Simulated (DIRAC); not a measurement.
# CuF (SMILES [F][Cu]) at PBE/dyall-cv2z (sfX2C, uncontracted yes)

We compute a point of an energy scan of CuF. 

The results are computed with DIRAC 26.1 (patched).

14 further runs of the same task are left out: 14 set aside as unsound or not needed. Runs told in other sessions of the task aren't counted.

**What is known from experiment.**

The values describe the isolated diatomic molecule, in its X ¹Σ⁺ ground state, and all come from reference works.

The equilibrium bond length is given as 1.745 Å [2] and 1.743 Å [3], both from spectroscopy. A third compilation has 1.749 Å [4], an old value that later measurements have replaced with one near 1.745 Å. The first two are equilibrium distances, so they can be set directly beside the minimum of a computed potential curve, to within a few thousandths of an ångström.

The harmonic stretching frequency is 621.55 cm⁻¹ in one compilation [2] and 622.65 cm⁻¹ for ⁶³Cu¹⁹F in another [3]. Both compare with a computed harmonic frequency, without an anharmonic correction; agreement closer than one or two cm⁻¹ carries no weight.

The bond energy is the least settled quantity. One source gives an experimental value of 103 kcal/mol [5], another 88 ± 10 kcal/mol [4]. The lower figure is old, and later measurements are higher, so 103 kcal/mol is the better reference, though only for a coarse check.

The first ionization energy is 10.15 ± 0.02 eV, from work of 1980 [1]. It is best compared with the difference in total energy between the cation and the neutral molecule, not with an orbital energy.

Sources

[1] a printed reference work, on gas-phase ionization energies and ion formation enthalpies
[2] a printed reference work, on spectroscopic constants of ground-state diatomic molecules
[3] a printed reference work, on spectroscopic constants of diatomic molecules
[4] a printed reference work, on bonding in diatomic transition metal molecules
[5] a printed reference work, on polar covalence and bond energies of gaseous halides

This is context; the session makes no direct comparison.

## 1. The structure to begin with

CuF has 2 atoms, charge 0, and is taken as a singlet. As SMILES, `[F][Cu]`.

Bond lengths: F1–Cu2 1.832 Å.

## 2. A point of an energy scan at PBE/dyall-cv2z (sfX2C, uncontracted yes)

Input file mol.mol:

```
INTGRL
CuF
basis from the library
C   2              A
        9.    1
F         0.00000000      0.00000000      0.00000000
LARGE BASIS dyall.cv2z
       29.    1
Cu        0.00000000      0.00000000      1.83189428
LARGE BASIS dyall.cv2z
FINISH
```

Input file job.inp:

```
**DIRAC
.TITLE
 CuF sfX2C PBE
.WAVE FUNCTION
**HAMILTONIAN
.X2C
.SPINFREE
.DFT
PBE
**INTEGRALS
*READIN
.UNCONTRACT
**GRID
.ULTRAFINE
**WAVE FUNCTION
.SCF
*END OF INPUT
```

Run with:

```
$ pam --inp=job.inp --mol=mol.mol --noarch --mw=163 --aw=368
```

The program printed:

```text
SCF - CYCLE
                                   -----------

* Convergence on norm of error vector (gradient).
  Desired convergence:1.000D-07
  Allowed convergence:1.000D-06

* ERGVAL - convergence in total energy
* FCKVAL - convergence in maximum change in total Fock matrix
* EVCVAL - convergence in error vector (gradient)
--------------------------------------------------------------------------------------------------------------------------------
           Energy               ERGVAL    FCKVAL    EVCVAL      Conv.acc    CPU          Integrals
--------------------------------------------------------------------------------------------------------------------------------
It.    1    -944.8227054321      0.00D+00  0.00D+00  0.00D+00               0.02319200s   Atom. scrpot
It.    2    -1754.310038052      8.09D+02 -3.21D+01  6.45D+00               0.42500000s   LL
It.    3    -1749.740969971     -4.57D+00 -3.35D+00  4.61D+00   DIIS   2    0.30700000s   LL
It.    4    -1751.832793149      2.09D+00  4.90D+00  4.52D+00   DIIS   3    0.30600000s   LL
It.    5    -1754.171071276      2.34D+00 -1.30D+00  1.16D+00   DIIS   4    0.30600000s   LL
It.    6    -1754.240878054      6.98D-02 -1.21D+00  1.33D+00   DIIS   5    0.30600000s   LL
It.    7    -1754.168583501     -7.23D-02 -1.49D+00  1.76D+00   DIIS   6    0.30700000s   LL
It.    8    -1754.460917271      2.92D-01  1.16D+00  3.03D-01   DIIS   7    0.30500000s   LL
It.    9    -1754.471391460      1.05D-02 -1.78D-01  5.92D-02   DIIS   8    0.30500000s   LL
It.   10    -1754.471683267      2.92D-04  2.11D-02  1.84D-02   DIIS   9    0.30400000s   LL
It.   11    -1754.471718284      3.50D-05  8.71D-03  4.88D-03   DIIS   9    0.30500000s   LL
It.   12    -1754.471722045      3.76D-06  2.19D-03  1.03D-03   DIIS   9    0.30400000s   LL
It.   13    -1754.471722159      1.14D-07 -3.79D-04  1.74D-04   DIIS   9    0.30200000s   LL
It.   14    -1754.471722163      4.00D-09  6.45D-05  2.15D-05   DIIS   9    0.30100000s   LL
It.   15    -1754.471722163      3.91D-11 -9.86D-06  3.58D-06   DIIS   9    0.29900000s   LL
It.   16    -1754.471722163     -1.77D-11 -1.84D-06  3.14D-07   DIIS   9    0.29400000s   LL
It.   17    -1754.471722163      1.96D-11 -1.53D-07  3.18D-08   DIIS   9    0.28800000s   LL
--------------------------------------------------------------------------------------------------------------------------------
* Convergence after   17 iterations.
      No 2-ints    :    0.02300000s
      LL           :    0.31025000s

                                   TOTAL ENERGY
                                   ------------

   Charge of molecule : 0

   Electronic energy                        :    -1829.8664943719582

   Other contributions to the total energy
   Nuclear repulsion energy                 :       75.3947722092260

   Sum of all contributions to the energy
   Total energy                             :    -1754.4717221627322

                                   Eigenvalues
                                   -----------

* Boson symmetry A1
  * Closed shell, f = 1.0000
   -325.0058672769  ( 2)       -39.0558334525  ( 2)       -33.7154822075  ( 2)       -24.1889633804  ( 2)        -4.2547587971  ( 2)
     -2.6996403438  ( 2)        -0.9652601267  ( 2)        -0.3331864995  ( 2)        -0.2170799189  ( 2)        -0.2111081550  ( 2)
  * Virtual eigenvalues, f = 0.0000
     -0.1528307713  ( 2)         0.0376716116  ( 2)         0.1248154308  ( 2)         0.2829064973  ( 2)         0.5888680779  ( 2)
      0.7228946472  ( 2)         0.8373850255  ( 2)         1.2090760862  ( 2)         1.2889918408  ( 2)         1.4699882117  ( 2)
      2.2917731634  ( 2)         3.0402139312  ( 2)         3.4990346332  ( 2)         3.6209037137  ( 2)         3.6396950425  ( 2)
      3.7264182082  ( 2)         4.5160435236  ( 2)         5.6937319350  ( 2)         7.1266832789  ( 2)         7.2309720704  ( 2)
     11.0296971516  ( 2)        12.0731688994  ( 2)        13.4406502353  ( 2)        13.6184696231  ( 2)        26.9376998949  ( 2)
     34.8930016631  ( 2)        41.5620256198  ( 2)        47.2892410091  ( 2)        47.7081081156  ( 2)        47.8320978139  ( 2)
    108.8483611126  ( 2)       163.9353939883  ( 2)       191.2795706079  ( 2)       192.5146764913  ( 2)       192.5750631189  ( 2)
    194.3054691847  ( 2)       395.5057590799  ( 2)       540.0159186835  ( 2)       750.3483871292  ( 2)      1442.4823868390  ( 2)
   1847.7323582254  ( 2)      2356.3853655972  ( 2)      5588.9054906454  ( 2)      6677.3920708435  ( 2)      7314.1712932609  ( 2)
  17505.0538112786  ( 2)     23504.3763967360  ( 2)     43385.1792168692  ( 2)    108152.9653313049  ( 2)    309922.4153762602  ( 2)

* Boson symmetry B1
  * Closed shell, f = 1.0000
    -33.7123007902  ( 2)        -2.6879415917  ( 2)        -0.2839570130  ( 2)        -0.2095425941  ( 2)
  * Virtual eigenvalues, f = 0.0000
     -0.0145738425  ( 2)         0.1984460809  ( 2)         0.5622689847  ( 2)         0.8104469778  ( 2)         1.2179816137  ( 2)
      1.2468367861  ( 2)         2.2586903197  ( 2)         2.8691421843  ( 2)         3.4992336089  ( 2)         3.8094193542  ( 2)
      7.1330001832  ( 2)         7.1431804077  ( 2)        10.8738379310  ( 2)        12.0117355133  ( 2)        13.4736655065  ( 2)
     41.4219949096  ( 2)        47.2604158984  ( 2)        47.7301928391  ( 2)       163.9089589845  ( 2)       191.1840933755  ( 2)
    192.5257934796  ( 2)       539.9960486483  ( 2)      1847.7180258355  ( 2)      7314.1635726508  ( 2)

* Boson symmetry B2
  * Closed shell, f = 1.0000
    -33.7123007902  ( 2)        -2.6879415917  ( 2)        -0.2839570130  ( 2)        -0.2095425941  ( 2)
  * Virtual eigenvalues, f = 0.0000
     -0.0145738425  ( 2)         0.1984460809  ( 2)         0.5622689847  ( 2)         0.8104469778  ( 2)         1.2179816137  ( 2)
      1.2468367861  ( 2)         2.2586903197  ( 2)         2.8691421843  ( 2)         3.4992336089  ( 2)         3.8094193542  ( 2)
      7.1330001832  ( 2)         7.1431804077  ( 2)        10.8738379310  ( 2)        12.0117355133  ( 2)        13.4736655065  ( 2)
     41.4219949096  ( 2)        47.2604158984  ( 2)        47.7301928391  ( 2)       163.9089589845  ( 2)       191.1840933755  ( 2)
    192.5257934796  ( 2)       539.9960486483  ( 2)      1847.7180258356  ( 2)      7314.1635726508  ( 2)

* Boson symmetry A2
  * Closed shell, f = 1.0000
     -0.2170799189  ( 2)
  * Virtual eigenvalues, f = 0.0000
      0.7228946472  ( 2)         1.2090760863  ( 2)         3.4990346324  ( 2)         3.6209037136  ( 2)         7.1266832788  ( 2)
     13.4406502353  ( 2)        47.7081081156  ( 2)       192.5146764913  ( 2)

* Occupation in fermion symmetry E1
  * Inactive orbitals
      A1   A1   A1   B2   B1   A1   A1   A1   B2   B1   A1   A1   B2   B1   A1   A2   A1   B2
      B1
  * Virtual orbitals
      A1   B1   B2   A1   A1   B2   B1   A1   B1   B2   A1   A1   A2   B1   B2   A1   A1   A2
      B1   B2   B2   B1   A1   A1   B1   B2   A1   B1   B2   A1   A2   A1   B2   B1   A2   A1
      A1   A1   B2   B1   A1   A1   A2   A1   B2   B1   B2   B1   A1   B1   B2   A1   B1   B2
      A1   A2   A1   B2   B1   A1   A1   A1   B1   B2   A1   B1   B2   A1   A2   A1   B2   B1
      A1   A1   B2   B1   A1   B1   B2   A1   A2   A1   B1   B2   A1   A1   A1   B1   B2   A1
      A1   A1   B1   B2   A1   A1   A1   A1   B1   B2   A1   A1   A1   A1   A1   A1

* Occupation of subblocks
                       E1 :  A1   B1   B2   A2
  closed shells (f=1.0000):   10    4    4    1
 virtual shells (f=0.0000):   50   24   24    8
tot.num. of pos.erg shells:   60   28   28    9

* HOMO - LUMO gap:

    E(LUMO) :    -0.15283077 au (symmetry A1 )
  - E(HOMO) :    -0.20954259 au (symmetry B1 )
  ------------------------------------------
    gap     :     0.05671182 au

* INFO: E(LUMO) - E(HOMO) small or negative.

 * Closing HDF5 checkpoint file
    - Checkpoint file contains all required data, can be used for restarts
    - Checkpoint file closed

*****************************************************
********** E N D   of   D I R A C  output  **********
*****************************************************

>>>> Total WALL time used in DIRAC: 5s
```

It took 5.4 s on 1 thread of Arm Neoverse V2, shared host; peak memory 0.077 GiB.

## 3. Results

At PBE/dyall-cv2z (sfX2C, uncontracted yes):

| quantity | value |
| --- | --- |
| total energy | -1754.47172 Eh |
| HOMO energy | -5.70 eV |
| LUMO energy | -4.16 eV |
| HOMO–LUMO gap | 1.54 eV |
